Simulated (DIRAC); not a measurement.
# CuF (fluorocopper) at PBE0/dyall-cv2z (Levy-Leblond, uncontracted yes)

Aim: a point of an energy scan of CuF (fluorocopper). 

The calculation is run with DIRAC 26.1 (patched).

22 further runs of the same task are left out: 22 set aside as unsound or not needed. Runs told in other sessions of the task aren't counted.

**Experimental background.**

The values describe the isolated diatomic molecule, in its X ¹Σ⁺ ground state, and all come from reference works.

The equilibrium bond length is given as 1.745 Å [2] and 1.743 Å [3], both from spectroscopy. A third compilation has 1.749 Å [4], an old value that later measurements have replaced with one near 1.745 Å. The first two are equilibrium distances, so they can be set directly beside the minimum of a computed potential curve, to within a few thousandths of an ångström.

The harmonic stretching frequency is 621.55 cm⁻¹ in one compilation [2] and 622.65 cm⁻¹ for ⁶³Cu¹⁹F in another [3]. Both compare with a computed harmonic frequency, without an anharmonic correction; agreement closer than one or two cm⁻¹ carries no weight.

The bond energy is the least settled quantity. One source gives an experimental value of 103 kcal/mol [5], another 88 ± 10 kcal/mol [4]. The lower figure is old, and later measurements are higher, so 103 kcal/mol is the better reference, though only for a coarse check.

The first ionization energy is 10.15 ± 0.02 eV, from work of 1980 [1]. It is best compared with the difference in total energy between the cation and the neutral molecule, not with an orbital energy.

Sources

[1] a printed reference work, on gas-phase ionization energies and ion formation enthalpies
[2] a printed reference work, on spectroscopic constants of ground-state diatomic molecules
[3] a printed reference work, on spectroscopic constants of diatomic molecules
[4] a printed reference work, on bonding in diatomic transition metal molecules
[5] a printed reference work, on polar covalence and bond energies of gaseous halides

This is context; the session makes no direct comparison.

## (1) The system as given

CuF has 2 atoms, charge 0, and is taken as a singlet. SMILES: `[F][Cu]`.

Bond lengths: F1–Cu2 1.810 Å.

## (2) A point of an energy scan at PBE0/dyall-cv2z (Levy-Leblond, uncontracted yes)

CuF.xyz reads:

```xyz
2
geometry
F       0.00000000      0.00000000      0.00000000
Cu      0.00000000      0.00000000      1.80983907
```

run.inp reads:

```
**DIRAC
.TITLE
 CuF, Levy-Leblond
.WAVE FUNCTION
**HAMILTONIAN
.LEVY-LEBLOND
.DFT
PBE0
**INTEGRALS
*READIN
.UNCONTRACT
**GRID
.ULTRAFINE
**WAVE FUNCTION
.SCF
**MOLECULE
*BASIS
.DEFAULT
dyall.cv2z
*END OF
```

Launch:

```bash
$ pam --inp=run.inp --mol=CuF.xyz --noarch --mw=163 --aw=368
```

Output:

```text
[...]
It.    1    -929.4894799911      0.00D+00  0.00D+00  0.00D+00               0.03732000s   Atom. scrpot
[...]
It.   16    -1740.072734139     -3.64D-12  1.81D-07  9.68D-08   DIIS   9    0.60600000s   LL
[...]
* Convergence after   16 iterations.
[...]
                                   TOTAL ENERGY
                                   ------------
   Charge of molecule : 0
   Electronic energy                        :    -1816.3862883341012
   Other contributions to the total energy
   Nuclear repulsion energy                 :       76.3135541946191
[...]
   Total energy                             :    -1740.0727341394822
[...]
  * Closed shell, f = 1.0000
    -323.289919247  ( 2)        -38.898006162  ( 2)        -34.063459562  ( 2)        -24.646009415  ( 2)         -4.347668670  ( 2)
      -2.830142342  ( 2)         -1.065989754  ( 2)         -0.378534128  ( 2)         -0.297502810  ( 2)         -0.263399110  ( 2)
  * Virtual eigenvalues, f = 0.0000
      -0.105944043  ( 2)          0.070192866  ( 2)          0.168231964  ( 2)          0.350509047  ( 2)          0.657023279  ( 2)
[...]
  * Closed shell, f = 1.0000
     -34.064079261  ( 2)         -2.825946572  ( 2)         -0.344897573  ( 2)         -0.275960213  ( 2)
  * Virtual eigenvalues, f = 0.0000
       0.014256762  ( 2)          0.241247402  ( 2)          0.631109674  ( 2)          0.878846403  ( 2)          1.281274040  ( 2)
       1.320804245  ( 2)          2.412395187  ( 2)          3.017863302  ( 2)          3.666944560  ( 2)          3.977920213  ( 2)
[...]
  * Closed shell, f = 1.0000
     -34.064079261  ( 2)         -2.825946572  ( 2)         -0.344897573  ( 2)         -0.275960213  ( 2)
  * Virtual eigenvalues, f = 0.0000
       0.014256762  ( 2)          0.241247402  ( 2)          0.631109674  ( 2)          0.878846403  ( 2)          1.281274040  ( 2)
       1.320804245  ( 2)          2.412395187  ( 2)          3.017863302  ( 2)          3.666944560  ( 2)          3.977920213  ( 2)
[...]
  * Closed shell, f = 1.0000
      -0.297502810  ( 2)
  * Virtual eigenvalues, f = 0.0000
       0.786648259  ( 2)          1.274526356  ( 2)          3.649959902  ( 2)          3.781816420  ( 2)          7.326412690  ( 2)
      13.743561887  ( 2)         48.396510340  ( 2)        196.253403668  ( 2)
[...]
* HOMO - LUMO gap:
    E(LUMO) :    -0.10594404 au (symmetry A1 )
  - E(HOMO) :    -0.26339911 au (symmetry A1 )
  ------------------------------------------
    gap     :     0.15745507 au
[...]
```

Run time: 10 s. Hardware: 1 thread of Arm Neoverse V1, shared host; peak memory 0.073 GiB.

## (3) Summary of results

Level: PBE0/dyall-cv2z (Levy-Leblond, uncontracted yes).

| quantity | value |
| --- | --- |
| total energy | -1740.07273 Eh |
| HOMO energy | -7.17 eV |
| LUMO energy | -2.88 eV |
| HOMO–LUMO gap | 4.28 eV |
